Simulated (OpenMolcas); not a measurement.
# A workflow on KCl (SMILES [Cl][K])

We compute the energy (HF/ANO-RCC-VTZP), then the energy (CASSCF(10,10)/ANO-RCC-VTZP), then the energy (CASPT2(10,10)/ANO-RCC-VTZP) of KCl. 

The results are computed with OpenMolcas 26.06.

**Experimental background.**

The values below come from reference works and describe the KCl monomer, not the dimer that also occurs in the vapour, nor the solid.

Thermochemistry gives the enthalpy of formation from the elements as −214.7 ± 0.4 kJ/mol at 298 K and −212.9 ± 0.4 kJ/mol at 0 K [2]. An older compilation has −215.9 kJ/mol [1]. For the bond energy, compiled thermochemical data give 101.5 kcal/mol at 298 K, for dissociation into gaseous K and Cl atoms [4]. The same figure appears elsewhere [5], beside an experimental bond energy of 101.7 kcal/mol [6]. To turn the 298 K value into a static well depth, one subtracts roughly 0.6 kcal/mol of thermal enthalpy and adds roughly 0.4 kcal/mol of zero-point energy, and a calculation without spin-orbit coupling gives a depth greater by a further 0.8 kcal/mol or so, because it misses the lowering of the chlorine atom's ground level.

Measurements of molecular geometry give an equilibrium distance of 266.7 pm for K³⁵Cl [7], also quoted as 0.267 nm [8].

Vibrational measurements place the stretch of K³⁵Cl at 279.8 cm⁻¹, labelled a fundamental [7]. The number is probably the harmonic constant instead, and is best compared with a computed harmonic wavenumber.

Measurements of the electric dipole moment give 34.28 × 10⁻³⁰ C m for K³⁵Cl [7]; other entries are 10.27 D [9] and 10.3 D [10]. Converted to the same unit, the three agree to about 0.01 D once rounding is allowed for.

Nuclear quadrupole coupling at ³⁵Cl has a magnitude of only 0.04 MHz [11], an old value given to one figure. It is tiny beside the coupling of covalently bound chlorine, as expected for a nearly spherical chloride ion.

Ionisation and electron-attachment energetics give a first ionisation energy of 8.0 ± 0.4 eV, marked as less certain [2], and an electron affinity of 0.582 ± 0.01 eV [3]. The former is thus much the looser constraint on a calculation.

Sources

[1] a printed reference work, on thermodynamic formation data of inorganic substances
[2] a printed reference work, on gas-phase ionization energies and ion thermochemistry of chlorine compounds
[3] a printed reference work, on electron affinities of molecules and radicals
[4] a printed reference work, on bond dissociation energies of gaseous molecules
[5] a printed reference work, on lone pairs, electronegativity and diatomic bond energies
[6] a printed reference work, on polar covalence and bond energies of gaseous halides
[7] a printed reference work, on ionic bonding in gas-phase alkali halide molecules
[8] a printed reference work, on ionic bonding in diatomic molecules
[9] a printed reference work, on bond lengths and dipole moments of small molecules
[10] a printed reference work, on intermolecular forces, dipole moments and molecular polarizabilities
[11] a printed reference work, on nuclear quadrupole coupling in diatomic halides

The runs below aren't set against these values.

## Step 1: The system as given

The species is KCl (2 atoms), meant as a singlet with charge 0. As SMILES, `[Cl][K]`. Geometry: relaxed at PBE0-D4/def2-TZVP.

Bond lengths: Cl1–K2 2.684 Å.

## Step 2: The energy at HF/ANO-RCC-VTZP (DKH2, RICD fitting) (run 1)

File step1.input:

```
&gateway
  coord
  2
  bohr
  Cl     2.15910658    -0.76639733     1.08800982
  K     -2.15910658     0.76639733    -1.08800982
  basis=ANO-RCC-VTZP
  group=NoSym
  ricd

&seward

&scf
  prorbitals=1 1
```

The run is started by

```console
$ export MOLCAS_MEM=1860
$ pymolcas step1.input > step1.log
```

Standard output:

```text
--- Start Module: gateway ---
[...]
--- Stop Module: gateway /rc=_RC_ALL_IS_WELL_ ---
[...]
--- Start Module: seward ---
[...]
      Basis functions           72
--- Stop Module: seward /rc=_RC_ALL_IS_WELL_ ---
[...]
--- Start Module: scf ---
[...]
       Convergence after   9 Iterations
[...]
::    Total SCF energy                              -1062.4725641416
[...]
      Total spin, S                                     0.0000000000
[...]
      Total electronic charge=   36.000000
      Total            charge=   -0.000000
[...]
      Dipole Moment (debye):
      Origin of the operator (angstrom)=   -0.0617    0.0219   -0.0311
                   X= -9.3263E+00               Y=  3.3105E+00               Z= -4.6997E+00           Total=  1.0956E+01
      Quadrupole Moment (debye*angstrom):
[...]
--- Stop Module: scf /rc=_RC_ALL_IS_WELL_ ---
[...]
```

Wall time 5.4 s (1 thread of Arm Neoverse V2, shared host); peak memory 0.11 GiB.

## Step 3: A single-point energy at CASSCF(10,10)/ANO-RCC-VTZP (DKH2, RICD fitting) (run 2)

File step2.inp:

```
&gateway
coord
2
bohr
Cl     2.15910658    -0.76639733     1.08800982
K     -2.15910658     0.76639733    -1.08800982
basis=ANO-RCC-VTZP
group=NoSym
ricd
&seward
&rasscf
fileorb=$CurrDir/step1.ScfOrb
spin=1
nactel=10 0 0
inactive=13
ras2=10
orblisting=Nothing
```

The run is started by

```console
$ export MOLCAS_MEM=1860
$ pymolcas step2.inp > step2.log
```

Standard output:

```text
--- Start Module: gateway ---
[...]
--- Stop Module: gateway /rc=_RC_ALL_IS_WELL_ ---
[...]
--- Start Module: seward ---
[...]
      Basis functions           72
--- Stop Module: seward /rc=_RC_ALL_IS_WELL_ ---
[...]
--- Start Module: rasscf ---
[...]
      Number of active orbitals                 10
[...]
      Spin quantum number                      0.0
[...]
      Active orbitals                           10
[...]
      Number of CSFs                         19404
[...]
      Number of root(s) required                 1
[...]
 ###    WARNING: Large orbital rotation.                                     ###
 ###############################################################################
      Molecular orbital  20 of symmetry 1 MO space 2  weight is    0.427071
[...]
 ###    WARNING: Large orbital rotation.                                     ###
 ###############################################################################
      Molecular orbital  21 of symmetry 1 MO space 2  weight is    0.428402
[...]
 ###    WARNING: Large orbital rotation.                                     ###
 ###############################################################################
      Molecular orbital  19 of symmetry 1 MO space 2  weight is    0.481437
[...]
      Convergence after 68 iterations
[...]
      printout of CI-coefficients larger than  0.05 for root  1
      energy=   -1062.580489
      conf/sym  1111111111     Coeff  Weight
             1  2222200000  -0.97388 0.94844
           176  2202200002   0.05119 0.00262
           255  222uud00d0   0.06661 0.00444
           269  22u2u0d00d  -0.05877 0.00345
           300  22uu200d0d   0.06134 0.00376
      Natural orbitals and occupation numbers for root  1
      sym 1:   1.999998   1.997017   1.965889   1.965863   1.965894   0.020724   0.021393   0.021400   0.020724   0.021099
      ************************************************************************************************************************
      *                                                    Final results                                                     *
[...]
::    RASSCF root number  1 Total energy:  -1062.58048945
[...]
      Total electronic charge=   36.000000
      Total            charge=   -0.000000
[...]
      Dipole Moment (debye):
      Origin of the operator (angstrom)=   -0.0617    0.0219   -0.0311
                   X= -9.3175E+00               Y=  3.3075E+00               Z= -4.6951E+00           Total=  1.0945E+01
      Quadrupole Moment (debye*angstrom):
[...]
--- Stop Module: rasscf /rc=_RC_ALL_IS_WELL_ ---
[...]
```

Run time: 24 s. Hardware: 1 thread of Arm Neoverse V2, shared host; peak memory 0.11 GiB.

## Step 4: A single-point energy at CASPT2(10,10)/ANO-RCC-VTZP (DKH2, RICD fitting, ipea shift 0.25 Eh, pt2 variant SS) (run 3)

File step3.input:

```
* ClK CASPT2

&GATEWAY
  Coord
  2
  bohr
  Cl     2.15910658    -0.76639733     1.08800982
  K     -2.15910658     0.76639733    -1.08800982
  Basis
  ANO-RCC-VTZP
  Group
  NoSym
  RICD

&SEWARD

&RASSCF
  FileOrb
  $CurrDir/step2.RasOrb
  Spin
  1
  Nactel
  10 0 0
  Inactive
  13
  Ras2
  10
  OrbListing
  Nothing

&CASPT2
  Imaginary
  0.2
```

The run is started by

```console
$ export MOLCAS_MEM=1860
$ pymolcas step3.input > step3.log
```

Standard output:

```text
--- Start Module: gateway ---
[...]
--- Stop Module: gateway /rc=_RC_ALL_IS_WELL_ ---
[...]
      Basis functions           72
[...]
--- Start Module: rasscf ---
[...]
      Number of active orbitals                 10
[...]
      Spin quantum number                      0.0
[...]
      Active orbitals                           10
[...]
      Number of CSFs                         19404
[...]
      Number of root(s) required                 1
[...]
      Convergence after  5 iterations
[...]
      printout of CI-coefficients larger than  0.05 for root  1
      energy=   -1062.580489
      conf/sym  1111111111     Coeff  Weight
             1  2222200000   0.97388 0.94844
           176  2202200002  -0.05136 0.00264
           255  222uud00d0  -0.06677 0.00446
           269  22u2u0d00d   0.05878 0.00346
           300  22uu200d0d  -0.06157 0.00379
      Natural orbitals and occupation numbers for root  1
      sym 1:   1.999998   1.997017   1.965889   1.965863   1.965894   0.020724   0.021393   0.021400   0.020724   0.021099
      ************************************************************************************************************************
      *                                                    Final results                                                     *
[...]
::    RASSCF root number  1 Total energy:  -1062.58048946
[...]
      Total electronic charge=   36.000000
      Total            charge=   -0.000000
[...]
      Dipole Moment (debye):
      Origin of the operator (angstrom)=   -0.0617    0.0219   -0.0311
                   X= -9.3174E+00               Y=  3.3073E+00               Z= -4.6952E+00           Total=  1.0945E+01
      Quadrupole Moment (debye*angstrom):
[...]
--- Stop Module: rasscf /rc=_RC_ALL_IS_WELL_ ---
[...]
--- Start Module: caspt2 ---
[...]
      E2 (Variational):          -0.1844737584
      Total energy:           -1062.7649632231
[...]
      Reference weight:           0.94737
[...]
::    CASPT2 Root  1     Total energy:  -1062.76496322
[...]
--- Stop Module: caspt2 /rc=_RC_ALL_IS_WELL_ ---
[...]
```

Wall time 14 s (1 thread of Arm Neoverse V2, shared host); peak memory 0.11 GiB.

## Step 5: Outcome

```
                                                         quantity           value
                             run 1, HF/ANO-RCC-VTZP: total energy  -1062.47256 Eh
                            run 1, HF/ANO-RCC-VTZP: dipole moment         10.96 D
                              run 1, HF/ANO-RCC-VTZP: HOMO energy        -9.11 eV
                              run 1, HF/ANO-RCC-VTZP: LUMO energy        -0.29 eV
                            run 1, HF/ANO-RCC-VTZP: HOMO–LUMO gap         8.82 eV
                  run 2, CASSCF(10,10)/ANO-RCC-VTZP: total energy  -1062.58049 Eh
run 2, CASSCF(10,10)/ANO-RCC-VTZP: dipole moment (CASSCF density)         10.95 D
                  run 3, CASPT2(10,10)/ANO-RCC-VTZP: total energy  -1062.76496 Eh
run 3, CASPT2(10,10)/ANO-RCC-VTZP: dipole moment (CASSCF density)         10.95 D
```
